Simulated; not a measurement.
# doublet [P2]+: levels of theory compared

We compute a comparison of 6 runs (U-revPBE/def2-TZVPPD, U-wB97M-V/def2-TZVPPD, UPBE-QIDH/def2-TZVPPD, UPBE/def2-TZVPPD, RPA@PBE/def2-TZVPPD, UMP2/def2-TZVPPD) of doublet [P2]+. 

Program for the calculation: unnamed code.

16 further runs of the same task are left out: 16 set aside as unsound or not needed.

**What is known from experiment.**

Diphosphorus, P₂: measured properties of the free molecule

All the values here are for P₂ in the gas and are taken from reference works.

Spectroscopy gives the geometry and the vibration of the molecule in its electronic ground state, X ¹Σg⁺. Ultraviolet spectroscopy puts the equilibrium P–P distance at 1.8931 Å [8]. Other compiled equilibrium distances are 1.8939 Å [5] and 1.89 Å [7], so the two more closely quoted lengths differ by 0.0008 Å. The harmonic vibrational constant ωₑ is given as 780.89 cm⁻¹ [5] and 780.8 cm⁻¹ [7]. Both are harmonic constants, to be compared with a calculated harmonic frequency; the observed fundamental lies a few cm⁻¹ lower because the bond is anharmonic.

Ionisation of the neutral molecule requires 10.53 eV [9] or 10.56 eV [7], a difference of 0.03 eV.

For dissociation into two phosphorus atoms, the energy D₀ of the ground state is 5.031 eV [5]. A second compilation gives a dissociation energy of 5.03 eV [6], and a third gives a P–P bond energy of 117 kcal/mol [4], or about 5.1 eV. D₀ is counted from the lowest vibrational level, so the well depth from a static calculation has to be reduced by the zero-point energy, about 0.05 eV, before the two are compared.

Thermochemical data give the enthalpy of formation of the gas from white phosphorus. The compiled values are 144.0 ± 2 kJ/mol at 298.15 K [3] and 143.65 ± 2.1 kJ/mol [1], which agree well within their uncertainties. An older value, 33.82 kcal/mol at 298.15 K [2], is lower by roughly 2 kJ/mol. White phosphorus is not the most stable form of the element, and a calculation that takes black phosphorus as its reference should give a larger enthalpy of formation.

Sources

[1] a printed reference work, on standard thermodynamic properties of minerals and elements
[2] a printed reference work, on heats and free energies of formation of compounds
[3] a printed reference work, on standard thermochemical values of elements and compounds
[4] a printed reference work, on lone pairs, electronegativity and diatomic bond energies
[5] a printed reference work, on spectroscopic constants of diatomic molecules
[6] a printed reference work, on electron affinities and diatomic molecule dissociation energies
[7] a printed reference work, on atomic polarizabilities and spectroscopic constants of diatomic molecules
[8] a printed reference work, on gas-phase molecular structures of inorganic molecules
[9] a printed reference work, on ionic radii, ionisation potentials and electron affinities

This is context; the session makes no direct comparison.

### 1 Starting point

[P2]+ has 2 atoms, charge +1, and is taken as a doublet. As SMILES of the parent species, `P#P`. The bond length is the one measured for the parent species. That shape belongs to the parent species and isn't relaxed for this state.

Bond lengths: P1–P2 1.893 Å.

### 2 The energy at U-revPBE/def2-TZVPPD (run 1)

The input, in.yaml:

```yaml
crystal:
  periodic: [false, false, false]
  atoms:
    - {symbol: P, position_ang: [0.000000, 0.000000, 0.000000]}
    - {symbol: P, position_ang: [0.000000, 0.000000, 1.893400]}
basis:
  gaussian:
    orbitals: def2-TZVPPD.json
total_charge: 1
accuracy: high
output: {orbitals: {seedname: orbitals}}
magnetization:
  spin_polarized: true
  initial_magnetization: 1
hamiltonian:
  xc: {name: revPBE}
```

The basis set def2-TZVPPD is read from a file made from the Basis Set Exchange's data (not shown).

Launch:

```sh
$ dft run in.yaml --threads 1 --pin off --max-ram 3480MiB --events-out events.jsonl --progress --plain --runs-dir runs
```

Output:

```text
Warning: RAYON_NUM_THREADS=1 ignored (pool sized by the plan → 1); use --threads N
Functional definition: revPBE
  name "revPBE"
  parameter kappa = 1.245
  parameter beta = 0.06672455060314922
  exchange = pbe_x(kappa = kappa, mu = beta*pi^2/3)
  correlation = pbe_c(beta = beta)
1257 factors; integrals over basis functions are off by at most 3.3e-9 eV
mean field evaluation 1: about -18559.5712 eV, gradient 2.8e1 eV
mean field evaluation 2: about -18557.6573 eV, gradient 3.5e1 eV
mean field evaluation 4: about -18563.4088 eV, gradient 6.7e0 eV
mean field evaluation 8: about -18563.6934 eV, gradient 8.9e-2 eV
mean field evaluation 16: about -18563.6932 eV, gradient 1.8e-4 eV
mean field evaluation 32: about -18559.5712 eV, gradient 2.8e1 eV
mean field evaluation 64: about -18563.5729 eV, gradient 6.1e-1 eV
mean field -18563.69319485 eV, -682.2031419877 hartree, gradient 2.1e-8 eV, S^2 0.753995; 6 other end points of the search recorded, 0 dependent functions left out
reference -18563.69319803 eV, -682.2031421043 hartree; 15, 14 occupied and 81, 82 virtual orbitals, 1257 factors
Total energy: -18563.69319803 eV, -682.2031421043 hartree
```

It took 9.9 s on 1 thread of Intel Xeon Platinum 8488C (Sapphire Rapids), shared host; peak memory 0.21 GiB.

### 3 The energy at U-wB97M-V/def2-TZVPPD (run 2)

The input, molecule.yaml:

```yaml
crystal:
  periodic: [false, false, false]
  atoms:
    - {symbol: P, position_ang: [0.000000, 0.000000, 0.000000]}
    - {symbol: P, position_ang: [0.000000, 0.000000, 1.893400]}
basis:
  gaussian:
    orbitals: def2-TZVPPD.json
total_charge: 1
magnetization:
  spin_polarized: true
  initial_magnetization: 1
hamiltonian:
  xc: {name: wB97M-V}
accuracy: high
output:
  orbitals: {seedname: orbitals}
```

The basis set def2-TZVPPD is read from a file made from the Basis Set Exchange's data (not shown).

Launch:

```sh
$ dft run molecule.yaml --threads 1 --pin off --max-ram 3480MiB --events-out events.jsonl --progress --plain --runs-dir runs
```

Output, shortened:

```text
Warning: RAYON_NUM_THREADS=1 ignored (pool sized by the plan → 1); use --threads N
Functional definition: wB97M-V
  name "wB97M-V"
[...]
  gx(w, u) = 1 - cx + cx01*u + cx10*w
  gss(w, u) = css00 + css04*u^4 + css10*w + css20*w^2 + css43*w^4*u^3
  gos(w, u) = cos00 + cos10*w + (cos20 + cos21*u)*w^2 + (cos60 + cos61*u)*w^6
[...]
      + integral(e_c_pw_mod_opposite_spin*gos(b97_w_opposite, b97_u_opposite)) + vv10(b, c)
1257 factors; integrals over basis functions are off by at most 3.3e-9 eV
295 factors; integrals over basis functions are off by at most 1.2e-9 eV
[...]
mean field -18566.20205743 eV, -682.2953409870 hartree, gradient 2.5e-8 eV, S^2 0.751704; 3 other end points of the search recorded, 0 dependent functions left out
reference -18566.20206046 eV, -682.2953410981 hartree; 15, 14 occupied and 81, 82 virtual orbitals, 1257 factors
Total energy: -18566.20206046 eV, -682.2953410981 hartree
```

Wall time 60 s (1 thread of Intel Xeon Platinum 8488C (Sapphire Rapids), shared host); peak memory 0.61 GiB.

Runs 3 to 4 aren't shown in full; the table further down has their settings and results.

### 4 A single-point energy at RPA@PBE/def2-TZVPPD (run 5)

The input, molecule.yaml:

```yaml
basis:
  gaussian:
    orbitals: def2-TZVPPD.json
crystal:
  periodic: [false, false, false]
  atoms:
    - {symbol: P, position_ang: [0.000000, 0.000000, 0.000000]}
    - {symbol: P, position_ang: [0.000000, 0.000000, 1.893400]}
total_charge: 1
magnetization:
  spin_polarized: true
  initial_magnetization: 1
hamiltonian:
  xc: {name: PBE}
correlation:
  method: rpa
  frozen_orbitals: {P: 5}
accuracy: high
```

The basis set def2-TZVPPD is read from a file made from the Basis Set Exchange's data (not shown).

Launch:

```sh
$ dft run molecule.yaml --threads 1 --pin off --max-ram 3480MiB --events-out events.jsonl --progress --plain --runs-dir runs
```

Output, shortened:

```text
Warning: RAYON_NUM_THREADS=1 ignored (pool sized by the plan → 1); use --threads N
Functional definition: PBE
  name "PBE"
[...]
1257 factors; integrals over basis functions are off by at most 3.3e-9 eV
[...]
mean field -18558.57333009 eV, -682.0149904280 hartree, gradient 1.7e-8 eV, S^2 0.753496; 7 other end points of the search recorded, 0 dependent functions left out
10 core orbitals not correlated: weight in the atoms' cores, before any rotation towards them, 1.000 or more for the frozen orbitals, at most 0.000 for the correlated occupied ones
reference -18534.19174799 eV, -681.1189838123 hartree; 5, 4 occupied and 81, 82 virtual orbitals, 1257 factors
Total energy: -18545.57342572 eV, -681.5372527540 hartree
```

It took 17 s on 1 thread of Intel Xeon Platinum 8488C (Sapphire Rapids), shared host; peak memory 0.29 GiB.

### 5 The energy at UMP2/def2-TZVPPD (run 6)

The input, input.yaml:

```yaml
crystal:
  periodic: [false, false, false]
  atoms:
    - {symbol: P, position_ang: [0.000000, 0.000000, 0.000000]}
    - {symbol: P, position_ang: [0.000000, 0.000000, 1.893400]}
basis:
  gaussian:
    orbitals: def2-TZVPPD.json
total_charge: 1
magnetization:
  spin_polarized: true
  initial_magnetization: 1
correlation:
  method: mp2
  frozen_orbitals: {P: 5}
accuracy: high
```

The basis set def2-TZVPPD is read from a file made from the Basis Set Exchange's data (not shown).

Launch:

```sh
$ dft run input.yaml --threads 1 --pin off --max-ram 3480MiB --events-out events.jsonl --progress --plain --runs-dir runs
```

Output, shortened:

```text
Warning: RAYON_NUM_THREADS=1 ignored (pool sized by the plan → 1); use --threads N
Functional definition: HF
  name "HF"
[...]
1257 factors; integrals over basis functions are off by at most 3.3e-9 eV
[...]
mean field -18534.88390401 eV, -681.1444200768 hartree, gradient 2.8e-8 eV, S^2 0.964984; 16 other end points of the search recorded, 0 dependent functions left out
10 core orbitals not correlated: weight in the atoms' cores, before any rotation towards them, 1.000 or more for the frozen orbitals, at most 0.000 for the correlated occupied ones
reference -18534.88390401 eV, -681.1444200768 hartree; 5, 4 occupied and 81, 82 virtual orbitals, 1257 factors
second order -5.76805145 eV of doubles, -0.00000000 eV of singles
Total energy: -18540.65195546 eV, -681.3563920577 hartree
```

Wall time 12 s (1 thread of Intel Xeon Platinum 8488C (Sapphire Rapids), shared host); peak memory 0.23 GiB.

### 6 All runs side by side

| run | level | frozen core orbitals | energy (Eh) | HOMO energy (eV) | LUMO energy (eV) | ⟨S²⟩ | wall time |
| --- | --- | --- | --- | --- | --- | --- | --- |
| 1 | U-revPBE/def2-TZVPPD | – | -682.203142 | -14.18 | -13.79 | 0.754 | 9.9 s |
| 2 | U-wB97M-V/def2-TZVPPD | – | -682.295341 | -17.16 | -10.59 | 0.752 | 60 s |
| 3 | UPBE-QIDH/def2-TZVPPD | 10 | -681.885061 | -16.69 | -10.45 | 0.756 | 20 s |
| 4 | UPBE/def2-TZVPPD | – | -682.014991 | -14.20 | -13.89 | 0.753 | 9.9 s |
| 5 | RPA@PBE/def2-TZVPPD | 10 | -681.537253 | – | – | 0.753 | 17 s |
| 6 | UMP2/def2-TZVPPD | 10 | -681.356392 | – | – | 0.965 | 12 s |

### 7 Outcome

```
                                           quantity          value
                                run 6: total energy  -681.35639 Eh
run 6: correlation energy (10 core orbitals frozen)     -212.0 mEh
           run 6: ⟨S²⟩ of the reference determinant          0.965
```

What this shows: Totals of different functionals can't be ranked against each other. Spin contamination of the reference: run 6 ⟨S²⟩ = 0.96. All runs together took 2.2 min, the longest 60 s.
